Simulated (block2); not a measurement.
# SiH2 (SMILES [SiH2]) at DMRG/3-21G

What is the vertical ionisation energy of SiH2 at DMRG/3-21G? 

The results are computed with block2 0.5.4.

3 further runs of the same task are left out: 3 set aside as unsound or not needed.

**What is known from experiment.**

Silylene is a bent molecule with a singlet ground state, in which silicon keeps a lone pair of largely s character and binds the two hydrogens mainly through its p orbitals, so that the H–Si–H angle lies close to a right angle. Reference works give this angle as 92.5° [1] and, for the effective r₀ structure, 92.1° [4]; the Si–H bond length is given as 0.1516 nm [1].

The compiled rotational constants of the ground vibrational level are A₀ = 8.096 cm⁻¹, B₀ = 7.021 cm⁻¹ and C₀ = 3.700 cm⁻¹ [4]. Zero-point motion lowers them slightly, by roughly 2% or less, from the constants of the static equilibrium geometry.

The lone pair also governs the lowest singlet excitation, Ã ¹B₁ ← X̃¹A₁, which promotes one of its electrons into the empty out-of-plane p orbital. Laser-induced fluorescence in silane or disilane plasmas uses excitation at 580 nm [5]. This wavelength pumps a single vibronic band, and is neither an absorption maximum nor a vertical excitation energy.

For the energy of forming the molecule from the elements, a reference work gives an enthalpy of 273 ± 2 kJ/mol for the singlet at 298 K [3]. Older compiled values are lower: kinetic work is quoted at 243, 248, 254 ± 5 and 256 ± 5 kJ/mol [1], and another compilation gives 245.2 ± 15 kJ/mol at 298 K [2]. Later work supports a value near 273 kJ/mol, which is therefore the one to set beside a calculation. The comparison requires the singlet state, since the triplet lies well above it. As compiled figures, these values suit a general check of structure and energetics better than a fine test of method.

Sources

[1] a printed reference work, on structures and heats of formation of silylenes
[2] a printed reference work, on heats of formation of free radicals
[3] a printed reference work, on enthalpies of formation of free radicals
[4] a printed reference work, on rotational constants and geometry of small molecules
[5] a printed reference work, on laser-induced fluorescence detection of plasma species

The runs below aren't set against these values.

## Step 1: The structure to begin with

SiH2 has 3 atoms, charge 0, and is taken as a singlet. SMILES: `[SiH2]`. The coordinates come from a PBE0-D4/def2-TZVP relaxation.

Bond lengths: Si1–H2 1.525 Å, Si1–H3 1.525 Å. Angles: H2–Si1–H3 91.2°.

## Step 2: The energy at DMRG/3-21G

Input file make_fcidump.py:

```python
from pyscf import ao2mo, cc, dft, gto, mcscf, mp, scf
from pyscf.tools import fcidump

mol = gto.M(atom=[
    ("Si", (-0.491200, 0.468600, -0.213600)),
    ("H", (0.840300, 0.578600, 0.522500)),
    ("H", (-0.349100, -1.047200, -0.308900)),
], basis="3-21g", spin=0, verbose=3)
print("basis functions = %d" % (mol.nao))
mf = scf.RHF(mol)
mf.conv_tol = 1e-10
mf.max_cycle = 200
mf.kernel()
if not mf.converged:
    mf = mf.newton().run(mf.mo_coeff, mf.mo_occ)
print(f"E(SCF) = {mf.e_tot:.10f}")
# MP2, CCSD and CCSD(T) with the same frozen core
ref = mf
pt = mp.MP2(ref, frozen=5).run()
mycc = cc.CCSD(ref, frozen=5)
mycc.max_cycle = 150
mycc.kernel()
print("MP2 total energy = %.10f" % (pt.e_tot))
if mycc.converged:
    print(f"CCSD total energy = {mycc.e_tot:.10f}")
    print(f"E(CCSD(T)) = {mycc.e_tot + mycc.ccsd_t():.10f}")
    print("T1 diagnostic = %.4f" % (mycc.get_t1_diagnostic()))
# a few density functionals on the same geometry and basis
ks = dft.RKS(mol, xc="pbe").set(conv_tol=1e-9, verbose=3).run()
if ks.converged:
    print("E(PBE) = %.8f" % (ks.e_tot))
ks = dft.RKS(mol, xc="blyp").set(conv_tol=1e-9, verbose=3).run()
if ks.converged:
    print(f"E(BLYP) = {ks.e_tot:.8f}")
ks = dft.RKS(mol, xc="pbe0").set(conv_tol=1e-9, verbose=3).run()
if ks.converged:
    print(f"E(PBE0) = {ks.e_tot:.8f}")
ks = dft.RKS(mol, xc="tpssh").set(conv_tol=1e-9, verbose=3).run()
if ks.converged:
    print(f"E(TPSSh) = {ks.e_tot:.8f}")
ks = dft.RKS(mol, xc="wb97x").set(conv_tol=1e-9, verbose=3).run()
if ks.converged:
    print("E(wB97X) = %.8f" % (ks.e_tot))
# CCSD natural orbitals
occ_no, mo = mcscf.addons.make_natural_orbitals(cc.CCSD(mf, frozen=5).run())
mf.mo_coeff = mo
# write the integrals of the correlated orbitals
cas = mcscf.CASCI(mf, 12, 6)
h1, ecore = cas.get_h1eff()
fcidump.from_integrals("FCIDUMP", h1, cas.get_h2eff(), 12, 6, nuc=ecore, ms=0)
# exact diagonalisation in the same space
ci = mcscf.CASCI(mf, 12, (3, 3))
ci.fix_spin_(ss=0)
ci.fcisolver.conv_tol = 1e-10
ci.fcisolver.max_cycle = 200
ci.kernel()
print("FCI energy = %.10f" % (ci.e_tot))
```

Input file input.conf:

```
sym c1
orbitals FCIDUMP
nelec 6
spin 0
irrep 1
occ 2 2 2 0 0 0 0 0 0 0 0 0
cbias 0.1
schedule
0 25 1E-08 1E-04
2 50 1E-08 1E-04
6 100 1E-08 1E-05
9 100 1E-09 0.0
end
maxiter 15
sweep_tol 1E-07
gaopt default
mem 2g
num_thrds 1
prefix ./tmp
outputlevel 1
```

Run with:

```
python make_fcidump.py && block2main input.conf
```

What it wrote:

```text
$ python make_fcidump.py
basis functions = 17
converged SCF energy = -288.484070069438
E(SCF) = -288.4840700694
E(RMP2) = -288.528676597008  E_corr = -0.0446065275695929
E(SCS-RMP2) = -288.53542988959  E_corr = -0.0513598201525253
E(CCSD) = -288.548427896442  E_corr = -0.06435782700407316
MP2 total energy = -288.5286765970
CCSD total energy = -288.5484278964
CCSD(T) correction = -0.0005905009926938
E(CCSD(T)) = -288.5490183974
T1 diagnostic = 0.0107
converged SCF energy = -288.902996508259
E(PBE) = -288.90299651
converged SCF energy = -289.056548928138
E(BLYP) = -289.05654893
converged SCF energy = -288.935605561598
E(PBE0) = -288.93560556
converged SCF energy = -289.084265606497
E(TPSSh) = -289.08426561
converged SCF energy = -289.051787274387
E(wB97X) = -289.05178727
E(CCSD) = -288.548427896442  E_corr = -0.06435782700407316
CASCI E = -288.549307694471  E(CI) = -7.88753145695932  S^2 = 0.0000000
FCI energy = -288.5493076945

$ block2main input.conf

********************************** INPUT START **********************************
sym                                                             c1
orbitals                                                   FCIDUMP
nelec                                                            6
spin                                                             0
irrep                                                            1
occ                                        2 2 2 0 0 0 0 0 0 0 0 0
cbias                                                          0.1
maxiter                                                         15
sweep_tol                                                    1E-07
gaopt                                                      default
mem                                                             2g
num_thrds                                                        1
prefix                                                       ./tmp
outputlevel                                                      1
schedule                  Sweep   0-   1 : Mmps =    25 Noise =    0.0001 DavTol =     1e-08
                          Sweep   2-   5 : Mmps =    50 Noise =    0.0001 DavTol =     1e-08
                          Sweep   6-   8 : Mmps =   100 Noise =     1e-05 DavTol =     1e-08
                          Sweep   9-  14 : Mmps =   100 Noise =         0 DavTol =     1e-09
********************************** INPUT END   **********************************

SPIN ADAPTED - REAL DOMAIN - DOUBLE PREC
qc mpo type =  QCTypes.Conventional
 UseMainStack = 0 MinDiskUsage = 1 MinMemUsage = 0 IBuf = 0 OBuf = 0
 FPCompression: prec = 1.00e-16 chunk = 1024
 IMain = 0 B / 134 MB DMain = 0 B / 687 MB ISeco = 0 B / 57.2 MB DSeco = 0 B / 1.01 GB
 OpenMP = 1 TBB = 0 BLIS = 0 MKL = GNU 2024.0.2 SeqType = Tasked AlignType = None MKLIntLen = 4
 THREADING = 2 layers : Global | Operator BatchedGEMM
 NUMBER : Global = 1 Operator = 1 Quanta = 0 MKL = 1
 COMPLEX = 1 SINGLE-PREC = 1 KSYMM = 0
using gaopt reorder =  [10  7  9  8  1  5  0  4  6  2  3 11]
read integral finished 4.215810707999935
integral sym error =            0
MinMPOMemUsage =  False
MPS =  CCRRRRRRRRRR 0 2 < N=6 S=0 PG=0 >
GS INIT MPS BOND DIMS =       1     3    10    31    31    30    29    29    31    31    10     3     1
pre-mpo memory usage =  168 MB
build mpo start ...
build mpo finished ... Tread = 0.000 Twrite = 0.000 T = 0.013
simpl mpo start ...
simpl mpo finished ... Tread = 0.000 Twrite = 0.000 T = 0.037
GS MPO BOND DIMS =      17    24    35    50    69    92    69    50    35    24    17     1
build 1pdm mpo 4.308576927000104
build identity mpo 4.309842711999863
memory usage =  179 MB
para mpo finished 4.310595496000133
env init finished 4.367904357000043

Sweep =    0 | Direction =  forward | Bond dimension =   25 | Noise =  1.00e-04 | Dav threshold =  1.00e-08
Time elapsed =      0.685 | E =    -288.5420758668 | DW = 1.56895e-04

Sweep =    1 | Direction = backward | Bond dimension =   25 | Noise =  1.00e-04 | Dav threshold =  1.00e-08
Time elapsed =      0.990 | E =    -288.5484416458 | DE = -6.37e-03 | DW = 6.59917e-05

Sweep =    2 | Direction =  forward | Bond dimension =   50 | Noise =  1.00e-04 | Dav threshold =  1.00e-08
Time elapsed =      1.312 | E =    -288.5492375761 | DE = -7.96e-04 | DW = 5.18306e-06

Sweep =    3 | Direction = backward | Bond dimension =   50 | Noise =  1.00e-04 | Dav threshold =  1.00e-08
Time elapsed =      1.724 | E =    -288.5492763333 | DE = -3.88e-05 | DW = 1.15783e-05

Sweep =    4 | Direction =  forward | Bond dimension =   50 | Noise =  1.00e-04 | Dav threshold =  1.00e-08
Time elapsed =      2.102 | E =    -288.5492926997 | DE = -1.64e-05 | DW = 8.57996e-06

Sweep =    5 | Direction = backward | Bond dimension =   50 | Noise =  1.00e-04 | Dav threshold =  1.00e-08
Time elapsed =      2.469 | E =    -288.5492927434 | DE = -4.37e-08 | DW = 1.16463e-05

Sweep =    6 | Direction =  forward | Bond dimension =  100 | Noise =  1.00e-05 | Dav threshold =  1.00e-08
Time elapsed =      2.979 | E =    -288.5493057391 | DE = -1.30e-05 | DW = 3.43732e-08

Sweep =    7 | Direction = backward | Bond dimension =  100 | Noise =  1.00e-05 | Dav threshold =  1.00e-08
Time elapsed =      3.660 | E =    -288.5493075443 | DE = -1.81e-06 | DW = 7.71680e-08

Sweep =    8 | Direction =  forward | Bond dimension =  100 | Noise =  1.00e-05 | Dav threshold =  1.00e-08
Time elapsed =      4.395 | E =    -288.5493076617 | DE = -1.17e-07 | DW = 3.63845e-08

Sweep =    9 | Direction = backward | Bond dimension =  100 | Noise =  0.00e+00 | Dav threshold =  1.00e-09
Time elapsed =      5.005 | E =    -288.5493076913 | DE = -2.96e-08 | DW = 1.20266e-09

Final canonical form =  CRRRRRRRRRRR 0
DMRG Energy = -288.549307691296406
```

Wall time 19 s (1 thread of Intel Xeon at 2.50GHz (Skylake/Cascade Lake), shared host); peak memory 0.2 GiB.

## Step 3: The doublet cation: a single-point energy at DMRG/3-21G

Input file integrals.py:

```python
from pyscf import ao2mo, cc, dft, gto, mcscf, mp, scf
from pyscf.tools import fcidump

mol = gto.M(atom="""
Si    -0.491200     0.468600    -0.213600
H      0.840300     0.578600     0.522500
H     -0.349100    -1.047200    -0.308900
""", basis="3-21g", charge=1, spin=1, verbose=3)
print("nao                           : %d" % (mol.nao))
mf = scf.ROHF(mol)
mf.conv_tol = 1e-10
mf.max_cycle = 200
mf.kernel()
if not mf.converged:
    mf = mf.newton().run(mf.mo_coeff, mf.mo_occ)
print(f"E(HF)                         : {mf.e_tot:.10f}")
# single-reference ladder for comparison
ref = scf.UHF(mol).run(mf.make_rdm1(), conv_tol=1e-10)
pt = mp.MP2(ref, frozen=5).run()
mycc = cc.CCSD(ref, frozen=5)
mycc.max_cycle = 150
mycc.kernel()
print(f"MP2 total energy              : {pt.e_tot:.10f}")
if mycc.converged:
    print("E(CCSD)                       : %.10f" % (mycc.e_tot))
    print("CCSD(T) total energy          : %.10f" % (mycc.e_tot + mycc.ccsd_t()))
# a few density functionals on the same geometry and basis
ks = dft.UKS(mol, xc="pbe").set(conv_tol=1e-9, verbose=3).run(mf.make_rdm1())
if ks.converged:
    print("E(PBE)                        : %.8f" % (ks.e_tot))
ks = dft.UKS(mol, xc="blyp").set(conv_tol=1e-9, verbose=3).run(mf.make_rdm1())
if ks.converged:
    print("E(BLYP)                       : %.8f" % (ks.e_tot))
ks = dft.UKS(mol, xc="pbe0").set(conv_tol=1e-9, verbose=3).run(mf.make_rdm1())
if ks.converged:
    print(f"E(PBE0)                       : {ks.e_tot:.8f}")
ks = dft.UKS(mol, xc="tpssh").set(conv_tol=1e-9, verbose=3).run(mf.make_rdm1())
if ks.converged:
    print(f"E(TPSSh)                      : {ks.e_tot:.8f}")
ks = dft.UKS(mol, xc="wb97x").set(conv_tol=1e-9, verbose=3).run(mf.make_rdm1())
if ks.converged:
    print("E(wB97X)                      : %.8f" % (ks.e_tot))
# rotate to MP2 natural orbitals
occ_no, mo = mcscf.addons.make_natural_orbitals(mp.MP2(mf.to_uhf(), frozen=5).run())
mf.mo_coeff = mo
# FCIDUMP for the DMRG program
cas = mcscf.CASCI(mf, 12, 5)
h1, ecore = cas.get_h1eff()
fcidump.from_integrals("FCIDUMP", h1, cas.get_h2eff(), 12, 5, nuc=ecore, ms=1)
# exact diagonalisation in the same space
ci = mcscf.CASCI(mf, 12, (3, 2))
ci.fix_spin_(ss=0.75)
ci.fcisolver.conv_tol = 1e-10
ci.fcisolver.max_cycle = 200
ci.kernel()
print(f"exact diagonalisation         : {ci.e_tot:.10f}")
```

Input file block.conf:

```
sym c1
orbitals FCIDUMP
nelec 5
spin 1
irrep 1
occ 2 2 1 0 0 0 0 0 0 0 0 0
cbias 0.2
schedule
0 50 1E-08 1E-04
2 100 1E-08 1E-05
5 100 1E-09 0.0
end
maxiter 11
sweep_tol 1E-06
fiedler
mem 2g
num_thrds 1
prefix ./tmp
outputlevel 1
onepdm
```

Run with:

```
python integrals.py && block2main block.conf
```

What it wrote:

```text
$ python integrals.py
nao                           : 17
converged SCF energy = -288.171576583683
E(HF)                         : -288.1715765837
converged SCF energy = -288.172447178371  <S^2> = 0.75317721  2S+1 = 2.0031747
E(UMP2) = -288.208471590321  E_corr = -0.0360244119505871
E(SCS-UMP2) = -288.21408944665  E_corr = -0.0416422682790528
E(UCCSD) = -288.2257791773317  E_corr = -0.05333199896082373
MP2 total energy              : -288.2084715903
E(CCSD)                       : -288.2257791773
UCCSD(T) correction = -0.000628694611037632
CCSD(T) total energy          : -288.2264078719
converged SCF energy = -288.560973692485  <S^2> = 0.75051862  2S+1 = 2.0005186
E(PBE)                        : -288.56097369
converged SCF energy = -288.716797177482  <S^2> = 0.75071946  2S+1 = 2.0007193
E(BLYP)                       : -288.71679718
converged SCF energy = -288.592499914771  <S^2> = 0.7509251  2S+1 = 2.0009249
E(PBE0)                       : -288.59249991
converged SCF energy = -288.740455245912  <S^2> = 0.75106663  2S+1 = 2.0010663
E(TPSSh)                      : -288.74045525
converged SCF energy = -288.70582526251  <S^2> = 0.7512267  2S+1 = 2.0012263
E(wB97X)                      : -288.70582526
E(UMP2) = -288.207600759084  E_corr = -0.0360241754005318
E(SCS-UMP2) = -288.213210995414  E_corr = -0.0416344117303327
CASCI E = -288.226777794764  E(CI) = -7.56465672376868  S^2 = 0.7500000
exact diagonalisation         : -288.2267777948

$ block2main block.conf

********************************** INPUT START **********************************
sym                                                             c1
orbitals                                                   FCIDUMP
nelec                                                            5
spin                                                             1
irrep                                                            1
occ                                        2 2 1 0 0 0 0 0 0 0 0 0
cbias                                                          0.2
maxiter                                                         11
sweep_tol                                                    1E-06
fiedler
mem                                                             2g
num_thrds                                                        1
prefix                                                       ./tmp
outputlevel                                                      1
onepdm
schedule                  Sweep   0-   1 : Mmps =    50 Noise =    0.0001 DavTol =     1e-08
                          Sweep   2-   4 : Mmps =   100 Noise =     1e-05 DavTol =     1e-08
                          Sweep   5-  10 : Mmps =   100 Noise =         0 DavTol =     1e-09
********************************** INPUT END   **********************************

SPIN ADAPTED - REAL DOMAIN - DOUBLE PREC
qc mpo type =  QCTypes.Conventional
 UseMainStack = 0 MinDiskUsage = 1 MinMemUsage = 0 IBuf = 0 OBuf = 0
 FPCompression: prec = 1.00e-16 chunk = 1024
 IMain = 0 B / 134 MB DMain = 0 B / 687 MB ISeco = 0 B / 57.2 MB DSeco = 0 B / 1.01 GB
 OpenMP = 1 TBB = 0 BLIS = 0 MKL = GNU 2024.0.2 SeqType = Tasked AlignType = None MKLIntLen = 4
 THREADING = 2 layers : Global | Operator BatchedGEMM
 NUMBER : Global = 1 Operator = 1 Quanta = 0 MKL = 1
 COMPLEX = 1 SINGLE-PREC = 1 KSYMM = 0
using fiedler reorder =  [11  8  5  2 10  7  0  9  6  4  3  1]
read integral finished 0.024810010999772203
integral sym error =            0
MinMPOMemUsage =  False
MPS =  CCRRRRRRRRRR 0 2 < N=5 S=1/2 PG=0 >
GS INIT MPS BOND DIMS =       1     3    10    32    55    54    54    55    54    43    15     4     1
pre-mpo memory usage =  168 MB
build mpo start ...
build mpo finished ... Tread = 0.000 Twrite = 0.000 T = 0.020
simpl mpo start ...
simpl mpo finished ... Tread = 0.000 Twrite = 0.000 T = 0.066
GS MPO BOND DIMS =      16    24    35    50    69    92    69    50    35    24    17     1
build 1pdm mpo 0.17178112299961867
build identity mpo 0.17389323499992315
memory usage =  178 MB
para mpo finished 0.17502058999980363
env init finished 0.3546340230000169

Sweep =    0 | Direction =  forward | Bond dimension =   50 | Noise =  1.00e-04 | Dav threshold =  1.00e-08
Time elapsed =      1.167 | E =    -288.2265515765 | DW = 2.55146e-06

Sweep =    1 | Direction = backward | Bond dimension =   50 | Noise =  1.00e-04 | Dav threshold =  1.00e-08
Time elapsed =      1.774 | E =    -288.2267730078 | DE = -2.21e-04 | DW = 1.26050e-06

Sweep =    2 | Direction =  forward | Bond dimension =  100 | Noise =  1.00e-05 | Dav threshold =  1.00e-08
Time elapsed =      2.496 | E =    -288.2267777829 | DE = -4.78e-06 | DW = 7.58675e-09

Sweep =    3 | Direction = backward | Bond dimension =  100 | Noise =  1.00e-05 | Dav threshold =  1.00e-08
Time elapsed =      3.191 | E =    -288.2267777934 | DE = -1.06e-08 | DW = 4.17739e-09

Sweep =    4 | Direction =  forward | Bond dimension =  100 | Noise =  1.00e-05 | Dav threshold =  1.00e-08
Time elapsed =      3.830 | E =    -288.2267777917 | DE = 1.67e-09 | DW = 7.49711e-09

Sweep =    5 | Direction = backward | Bond dimension =  100 | Noise =  0.00e+00 | Dav threshold =  1.00e-09
Time elapsed =      4.405 | E =    -288.2267777947 | DE = -2.96e-09 | DW = 8.29572e-14

Final canonical form =  CRRRRRRRRRRR 0
DMRG Energy = -288.226777794694272
npdm string = ['(C+D)0']

Build NPDM MPO | Nsites =    12 | Nmaxops =  2 | SymbolFree = T | Cutoff = 0.00e+00
 Site =     0 /    12 .. L =        4 R =        1 M =            0 Tmid = 0.000 T = 0.000
 Site =     1 /    12 .. L =        4 R =       23 M =           23 Tmid = 0.000 T = 0.000
 Site =     2 /    12 .. L =        4 R =       21 M =           21 Tmid = 0.000 T = 0.000
 Site =     3 /    12 .. L =        4 R =       19 M =           19 Tmid = 0.000 T = 0.000
 Site =     4 /    12 .. L =        4 R =       17 M =           17 Tmid = 0.000 T = 0.000
 Site =     5 /    12 .. L =        4 R =       15 M =           15 Tmid = 0.000 T = 0.000
 Site =     6 /    12 .. L =        4 R =       13 M =           13 Tmid = 0.000 T = 0.000
 Site =     7 /    12 .. L =        4 R =       11 M =           11 Tmid = 0.000 T = 0.000
 Site =     8 /    12 .. L =        4 R =        9 M =            9 Tmid = 0.000 T = 0.000
 Site =     9 /    12 .. L =        4 R =        7 M =            7 Tmid = 0.000 T = 0.000
 Site =    10 /    12 .. L =        4 R =        5 M =            5 Tmid = 0.000 T = 0.000
 Site =    11 /    12 .. L =        1 R =        4 M =            4 Tmid = 0.000 T = 0.000
Ttotal =      0.001

Expectation | Direction =  forward | BRA bond dimension =  100 | KET bond dimension =  100
Time elapsed =      0.141
NPDM Sorting | Nsites =    12 | Nmaxops =  2 | DotSite = 2 | SymbolFree = T | Compressed = T | LowMem = F | Mem = 1.12 KB
Ttotal =      0.000

DMRG OCC =   1.961 1.949 1.001 0.035 0.029 0.015 0.003 0.003 0.003 0.001 0.001 0.000
```

It took 17 s on 1 thread of Intel Xeon at 2.50GHz (Skylake/Cascade Lake), shared host; peak memory 0.2 GiB.

## Step 4: What came out

Level: DMRG/3-21G, 5 core orbitals frozen.

| quantity | value |
| --- | --- |
| run 1, DMRG/3-21G: total energy | -288.54931 Eh |
| run 1, DMRG/3-21G: T1 diagnostic of the CCSD step | 0.011 |
| doublet cation: total energy | -288.22678 Eh |
| vertical ionisation energy (to the doublet cation) | 8.776 eV |

In words: Removing an electron at fixed nuclei costs 8.78 eV (202 kcal/mol).
